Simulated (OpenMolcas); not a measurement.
# GeH3F (fluorogermane): a chain of runs

Aim: the energy (singlet GeH3F, HF/pc-1), then the excited states (singlet GeH3F, CASSCF(2,2)/pc-1), then the excited states (singlet GeH3F, CASPT2[IPEA 0.15](2,2)/pc-1), then a structure relaxation (singlet GeH3F, CASSCF(2,2)/pc-1), then a structure relaxation (singlet GeH3F, CASSCF(2,2)/pc-1), then the excited states (singlet GeH3F, PC-NEVPT2(2,2)/pc-1), then energy and gradient (singlet GeH3F, CASPT2[IPEA 0](2,2)/pc-1) of FGeH3. 

Program for the calculation: OpenMolcas 26.06.

1 further run of the same task is left out (set aside as unsound or not needed).

**What is known from experiment.**

Vibrational spectroscopy of the gas gives all six fundamentals of this C₃ᵥ molecule, here as compiled values. The Ge–H stretches lie at 2120.6 cm⁻¹ (ν₁, a₁) and 2131.8 cm⁻¹ (ν₄, e) [1]. The GeH₃ deformations follow at 859.0 cm⁻¹ (ν₂, a₁) and 874.2 cm⁻¹ (ν₅, e), the Ge–F stretch at 689.1 cm⁻¹ (ν₃, a₁) and the GeH₃ rock at 642.5 cm⁻¹ (ν₆, e) [1]. These are observed fundamentals, so they include anharmonicity. It matters most for the Ge–H stretches, where harmonic wavenumbers lie higher by very roughly 70 cm⁻¹.

Microwave and infrared spectroscopy together give a Ge–F bond length of 1.732 Å in the gas, also a compiled value [2]. Zero-point motion generally makes a bond length derived from rotational constants slightly longer than the equilibrium one, here by perhaps a few thousandths of an ångström.

Photoelectron spectroscopy of the gas gives a compiled vertical ionisation energy of 12.3 eV for the 2e orbital [3]. The label counts valence orbitals only, since an all-electron numbering would also include e orbitals of the germanium core. The matching calculated quantity is the energy difference between cation and neutral molecule, both at the neutral geometry; an adiabatic value would also include the relaxation of the cation.

Sources

[1] a printed reference work, on vibrational frequencies of small polyatomic molecules
[2] a printed reference work, on gas-phase molecular structures, bond lengths and angles
[3] a printed reference work, on photoelectron ionization energies of small inorganic molecules

This is context; the session makes no direct comparison.

### Step 1. Starting point

GeH3F: 5 atoms, total charge 0, spin state singlet. As SMILES, `[F][GeH3]`. The shape is that of a PBE0-D4/def2-TZVP optimisation.

Bond lengths: F1–Ge2 1.742 Å, Ge2–H3 1.533 Å, Ge2–H4 1.533 Å, Ge2–H5 1.533 Å. Angles: F1–Ge2–H3 106.2°, F1–Ge2–H4 106.2°, F1–Ge2–H5 106.3°, H3–Ge2–H4 112.5°, H3–Ge2–H5 112.5°, H4–Ge2–H5 112.5°.

### Step 2. A single-point energy at HF/pc-1 (RICD fitting) (run 1)

File step1.input:

```
* FGeH3 Hartree-Fock
>>> EXPORT MOLCAS_PRINT=2
&GATEWAY
BasisSet
F.pc-1....
F1 -1.046500 0.474300 1.162200 angstrom
End of Basis
BasisSet
Ge.pc-1....
Ge2 0.068200 -0.041600 -0.072800 angstrom
End of Basis
BasisSet
H.pc-1....
H3 1.331000 -0.512000 0.658600 angstrom
H4 -0.627800 -1.178000 -0.831200 angstrom
H5 0.325100 1.183600 -0.958100 angstrom
End of Basis
RICD
&SEWARD
&SCF
PrOrbitals=1 1
```

Command:

```console
export MOLCAS_MEM=1860
pymolcas step1.input > step1.log
```

Output, cut to the lines that bear on the results:

```text
--- Start Module: gateway ---
[...]
--- Stop Module: gateway /rc=_RC_ALL_IS_WELL_ ---
--- Start Module: seward ---
[...]
      Basis functions           56
--- Stop Module: seward /rc=_RC_ALL_IS_WELL_ ---
--- Start Module: scf ---
[...]
       Convergence after  10 Iterations
[...]
::    Total SCF energy                              -2176.4287409789
[...]
      Total spin, S                                     0.0000000000
[...]
      Total electronic charge=   44.000000
      Total            charge=   -0.000000
[...]
      Dipole Moment (debye):
      Origin of the operator (angstrom)=   -0.1439    0.0565    0.1622
                   X=  1.6885E+00               Y= -7.8091E-01               Z= -1.8711E+00           Total=  2.6385E+00
      Quadrupole Moment (debye*angstrom):
[...]
--- Stop Module: scf /rc=_RC_ALL_IS_WELL_ ---
[...]
```

Wall time 2.1 s (1 thread of Arm Neoverse V1, shared host); peak memory 0.08 GiB.

### Step 3. The vertical excitations at CASSCF(2,2)/pc-1 (RICD fitting, 3 states averaged) (run 2)

File step2.inp:

```
* FGeH3 CASSCF

&gateway
 basisset
 F.pc-1....
 F1 -1.046500 0.474300 1.162200 angstrom
 End of Basis
 basisset
 Ge.pc-1....
 Ge2 0.068200 -0.041600 -0.072800 angstrom
 End of Basis
 basisset
 H.pc-1....
 H3 1.331000 -0.512000 0.658600 angstrom
 H4 -0.627800 -1.178000 -0.831200 angstrom
 H5 0.325100 1.183600 -0.958100 angstrom
 End of Basis
 ricd

&seward

&rasscf
 fileorb
 $CurrDir/step1.ScfOrb
 spin
 1
 nactel
 2 0 0
 inactive
 21
 ras2
 2
 ciroot
 3 3 1
 orblisting
 Nothing
 orbappear
 Compact
```

Command:

```console
export MOLCAS_MEM=1860
pymolcas step2.inp > step2.log
```

Output, cut to the lines that bear on the results:

```text
--- Start Module: gateway ---
[...]
--- Start Module: seward ---
[...]
      Basis functions           56
[...]
      Number of active orbitals                  2
[...]
      Spin quantum number                      0.0
[...]
      Active orbitals                            2
[...]
      Number of CSFs                             3
[...]
      Number of root(s) required                 3
[...]
      Convergence after 34 iterations
[...]
      Natural orbitals and occupation numbers for root  1
      sym 1:   1.999631   0.000369
      Natural orbitals and occupation numbers for root  2
      sym 1:   1.004072   0.995928
      Natural orbitals and occupation numbers for root  3
      sym 1:   0.000368   1.999632
      ************************************************************************************************************************
      *                                                    Final results                                                     *
[...]
::    RASSCF root number  1 Total energy:  -2176.42478971
::    RASSCF root number  2 Total energy:  -2176.07483746
::    RASSCF root number  3 Total energy:  -2175.65498316
[...]
      Total electronic charge=   44.000000
      Total            charge=   -0.000000
[...]
```

Wall time 4.8 s (1 thread of Arm Neoverse V1, shared host); peak memory 0.083 GiB.

The roots found:

```tsv
excited state	energy (eV)
1	9.523
2	20.948
```

### Step 4. The distorted shape: the excited states at CASPT2[IPEA 0.15](2,2)/pc-1 (RICD fitting, ipea shift 0.15 Eh, pt2 variant SS, real shift 0.3 Eh, 3 states averaged) (run 3)

File step3.inp:

```
* FGeH3 CASPT2

&GATEWAY
 COORD
 5
 angstrom
 F       -0.920192       0.427250       1.235356
 Ge       0.194508      -0.088650       0.000356
 H        1.331000      -0.512000       0.658600
 H       -0.501492      -1.225050      -0.758044
 H        0.451408       1.136550      -0.884944
 BASIS=pc-1
 GROUP=NoSym
 RICD

&SEWARD

&RASSCF
 FILEORB=$CurrDir/step2.RasOrb
 SPIN=1
 NACTEL=2 0 0
 INACTIVE=21
 RAS2=2
 CIROOT=3 3 1
 ORBLISTING=Nothing
 ORBAPPEAR=Compact

&CASPT2
 MULTISTATE=all
 NOMULTISTATE
 IPEA=0.15
 SHIFT=0.3
```

Command:

```console
export MOLCAS_MEM=1860
pymolcas step3.inp > step3.log
```

Output, cut to the lines that bear on the results:

```text
[...]
      Basis functions           56
[...]
      Number of active orbitals                  2
[...]
      Spin quantum number                      0.0
[...]
      Active orbitals                            2
[...]
      Number of CSFs                             3
[...]
      Number of root(s) required                 3
[...]
      Convergence after 20 iterations
[...]
      printout of CI-coefficients larger than  0.05 for root  1
      energy=   -2176.416090
      conf/sym  11     Coeff  Weight
             1  20   0.15963 0.02548
             2  ud   0.53968 0.29126
             3  02   0.82660 0.68326
[...]
      Natural orbitals and occupation numbers for root  1
      sym 1:   0.000374   1.999626
      Natural orbitals and occupation numbers for root  2
      sym 1:   1.007820   0.992180
      Natural orbitals and occupation numbers for root  3
      sym 1:   1.999627   0.000373
[...]
::    RASSCF root number  1 Total energy:  -2176.41609017
::    RASSCF root number  2 Total energy:  -2176.05656147
::    RASSCF root number  3 Total energy:  -2175.63627405
[...]
::    CASPT2 Root  1     Total energy:  -2176.69971277
::    CASPT2 Root  2     Total energy:  -2176.38444910
::    CASPT2 Root  3     Total energy:  -2176.02340541
[...]
```

Run time: 4.5 s. Hardware: 1 thread of Arm Neoverse V1, shared host; peak memory 0.083 GiB.

The roots found:

```tsv
excited state	energy (eV)
1	8.579
2	18.403
```

[end of part 1 of 4]
